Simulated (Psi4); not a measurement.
**SiF2 (SMILES F[Si]F) at B3LYP/cc-pVDZ-F12 (sweep point 1)**

What is the energy change on altering one bond length of SiF2 at B3LYP/cc-pVDZ-F12 (sweep point 1)? 

The results are computed with Psi4 1.11.

**Experimental background.**

The species is the free difluorosilylene molecule, with a singlet ground state, X ¹A₁. All values are taken from reference works.

Geometry offers the most direct comparison. Microwave spectroscopy gives an equilibrium Si–F distance of 1.590 Å and an equilibrium F–Si–F angle of 100.8° [5], which correspond to the minimum of a calculated potential surface. The effective r₀ angle is 101.0° [4]. The rotational constants A₀ = 1.021, B₀ = 0.294 and C₀ = 0.228 cm⁻¹ [4] belong to the ground vibrational level, so constants computed from a static geometry differ from them by vibrational averaging.

For the gas, the symmetric stretch is given as 853 cm⁻¹ and the bend as 344 cm⁻¹ [3]. A second compilation puts the bend at 345 cm⁻¹, listed with matrix data but possibly from gas-phase work, and the symmetric and antisymmetric stretches of the matrix-isolated molecule at 851.5 and 864.6 cm⁻¹ [2]. These are observed fundamentals. Harmonic frequencies should lie above them, by roughly 10 cm⁻¹ for the stretches and less for the bend. The matrix values also contain a shift due to the host, which a calculation on the free molecule leaves out.

The electric dipole moment of the singlet is 1.23 ± 0.02 D [1].

Two excited states have r₀ structures from electronic spectroscopy. The triplet ³B₁ has a bond length of 1.586 Å and an angle of 113.1°, and the singlet ¹B₁ has 1.601 Å and 115.9° [3]. The origin T₀₀ of the triplet lies 26319.478 cm⁻¹ above the ground state [3]. It connects the lowest vibrational levels of the two states, so its counterpart is the adiabatic energy difference corrected for the change in zero-point energy, not the vertical excitation energy. The singlet A ¹B₁ is excited from the ground state at 225 nm in laser-induced fluorescence on fluorine-containing plasmas [6]. That wavelength marks a vibronic transition and is likewise no measure of the vertical energy.

The enthalpy of formation is much less settled. The values for the gas are −638 ± 6 kJ/mol at 298 K [9], −619 ± 17 kJ/mol from tensimetric work [7], −587.85 kJ/mol [8] and −582 kJ/mol from transpiration measurements [7]. The first two agree within their uncertainties. The last two are older values and carry less weight. With 56 kJ/mol between the extremes, the set can expose a gross error in a computed enthalpy but cannot rank good methods.

The first ionisation energy of 11.29 ± 0.1 eV, from retarding-potential-difference electron impact [10], is an old threshold. Later values are lower, near 10.8 eV, and it is a poor target for calculation.

Sources

[1] a printed reference work, on gas-phase electric dipole moments of inorganic molecules
[2] a printed reference work, on vibrational frequencies of triatomic metal halides
[3] a printed reference work, on spectroscopy of triatomic heavy carbene analogs
[4] a printed reference work, on rotational constants and geometry of small molecules
[5] a printed reference work, on gas-phase molecular structures of inorganic molecules
[6] a printed reference work, on laser-induced fluorescence detection of plasma species
[7] a printed reference work, on structures and heats of formation of silylenes
[8] a printed reference work, on thermochemical and exergy tables of inorganic chemicals
[9] a printed reference work, on enthalpies of formation of free radicals
[10] a printed reference work, on ionization and appearance potentials of silicon compounds

The runs below aren't set against these values.

**1. The molecule**

SiF2 has 3 atoms, charge 0, and is taken as a singlet. As SMILES, `F[Si]F`. The coordinates come from a GFN2-xTB relaxation.

Bond lengths: Si1–F2 1.617 Å, Si1–F3 1.616 Å. Angles: F2–Si1–F3 92.6°.

**2. The energy at B3LYP/cc-pVDZ-F12 (sweep point 1)**

calc.inp reads:

```
memory 1.6 GB

molecule {
  0 1
  Si     0.004220    -0.007680    -0.744810
  F      1.165930    -0.017340     0.380560
  F     -1.170150     0.025020     0.364240
  symmetry c1
}

set {
  basis cc-pVDZ-F12
  puream true
  scf_type pk
  dft_radial_points 99
  dft_spherical_points 590
}

e, wfn = energy('b3lyp', return_wfn=True)
print_variables()
```

Run with:

```bash
$ psi4 -i calc.inp -o calc.out -n 1
```

calc.out:

```text
[...]
  Running in c1 symmetry.
[...]
  Nuclear repulsion =  100.838229127014060
[...]
  Multiplicity = 1
[...]
  Nalpha       = 16
  Nbeta        = 16
[...]
    Number of basis functions: 99
[...]
   @RKS iter   1:  -489.26813585805286   -4.53850e-01   6.59463e-03 DIIS/ADIIS
[...]
   @RKS iter   8:  -489.38918019070570   -2.97329e-08   3.36727e-07 DIIS
[...]
    Orbital Energies [Eh]
    ---------------------
    Doubly Occupied:
       1A    -66.188942     2A    -24.688167     3A    -24.687711
       4A     -5.353053     5A     -3.713244     6A     -3.710840
       7A     -3.706879     8A     -1.215798     9A     -1.187945
      10A     -0.571865    11A     -0.500886    12A     -0.476786
      13A     -0.472632    14A     -0.438786    15A     -0.415870
      16A     -0.312419
[...]
  @RKS Final Energy:  -489.38918019070570
   => Energetics <=
    Nuclear Repulsion Energy =            100.8382291270140598
    One-Electron Energy =                -881.0036794158083922
    Two-Electron Energy =                 324.5861946499446162
    DFT Exchange-Correlation Energy =     -33.8099245518560281
    Empirical Dispersion Energy =           0.0000000000000000
    VV10 Nonlocal Energy =                  0.0000000000000000
    Total Energy =                       -489.3891801907057015
[...]
 Multipole Moments:
 ------------------------------------------------------------------------------------
     Multipole            Electronic (a.u.)      Nuclear  (a.u.)        Total (a.u.)
 ------------------------------------------------------------------------------------
 L = 1.  Multiply by 2.5417464519 to convert [e a0] to [Debye]
 Dipole X            :          0.0040585           -0.0053135           -0.0012550
 Dipole Y            :          0.2179545           -0.9079333           -0.6899788
 Dipole Z            :         -0.0000000            0.0000000           -0.0000000
 Magnitude           :                                                    0.6899800
[...]
```

Run time: 6 s. Hardware: 1 thread of AMD EPYC 9R45 (Zen 5), shared host; peak memory 0.78 GiB.

**3. The distorted shape, same level**

input.dat reads:

```
memory 1.6 GB

molecule {
  0 1
  Si     0.239068    -0.014219    -0.966595
  F      1.400778    -0.023879     0.158775
  F     -1.170150     0.025020     0.364240
  units angstrom
  symmetry c1
}

set globals {
  puream               true
  scf_type             pk
  dft_radial_points    99
  dft_spherical_points 590
}

energy('b3lyp/cc-pVDZ-F12')
```

Run with:

```bash
$ psi4 -i input.dat -o output.dat -n 1
```

output.dat:

```text
[...]
  Running in c1 symmetry.
[...]
  Nuclear repulsion =   92.231944164622689
[...]
  Multiplicity = 1
[...]
  Nalpha       = 16
  Nbeta        = 16
[...]
    Number of basis functions: 99
[...]
   @RKS iter   1:  -489.21474289495961   -5.95198e-01   6.92066e-03 DIIS/ADIIS
[...]
   @RKS iter   9:  -489.35905245130897   -4.10989e-09   2.12714e-07 DIIS
[...]
    Orbital Energies [Eh]
    ---------------------
    Doubly Occupied:
       1A    -66.225254     2A    -24.712366     3A    -24.634345
       4A     -5.384981     5A     -3.745207     6A     -3.742473
       7A     -3.739204     8A     -1.223346     9A     -1.107622
      10A     -0.572091    11A     -0.479665    12A     -0.477220
      13A     -0.443920    14A     -0.377086    15A     -0.370605
      16A     -0.332632
[...]
  @RKS Final Energy:  -489.35905245130897
   => Energetics <=
    Nuclear Repulsion Energy =             92.2319441646226892
    One-Electron Energy =                -863.9284704479691754
    Two-Electron Energy =                 316.0726002755947093
    DFT Exchange-Correlation Energy =     -33.7351264435572418
    Empirical Dispersion Energy =           0.0000000000000000
    VV10 Nonlocal Energy =                  0.0000000000000000
    Total Energy =                       -489.3590524513089690
[...]
 Multipole Moments:
 ------------------------------------------------------------------------------------
     Multipole            Electronic (a.u.)      Nuclear  (a.u.)        Total (a.u.)
 ------------------------------------------------------------------------------------
 L = 1.  Multiply by 2.5417464519 to convert [e a0] to [Debye]
 Dipole X            :         -0.4788022           -0.1007691           -0.5795713
 Dipole Y            :         -0.1850280           -0.9980533           -1.1830813
 Dipole Z            :         -0.0000000           -0.0000000           -0.0000000
 Magnitude           :                                                    1.3174157
[...]
```

Run time: 5.4 s. Hardware: 1 thread of AMD EPYC 9R45 (Zen 5), shared host; peak memory 0.97 GiB.

**4. Results**

Level: B3LYP/cc-pVDZ-F12 (sweep point 1).

```
                                                          quantity          value
                                         first shape: total energy  -489.38918 Eh
                                        first shape: dipole moment         1.75 D
                                          first shape: HOMO energy       -8.50 eV
                                          first shape: LUMO energy       -2.59 eV
                                        first shape: HOMO–LUMO gap        5.91 eV
                                     distorted shape: total energy  -489.35905 Eh
                                    distorted shape: dipole moment         3.35 D
                                      distorted shape: HOMO energy       -9.05 eV
                                      distorted shape: LUMO energy       -3.28 eV
                                    distorted shape: HOMO–LUMO gap        5.77 eV
energy change with the Si1–F3 bond stretched from 1.616 to 1.939 Å       0.820 eV
```

With the Si1–F3 bond stretched from 1.616 to 1.939 Å the energy rises by 0.82 eV (79.1 kJ/mol). The first shape isn't relaxed at this level, so the change isn't measured from a minimum.
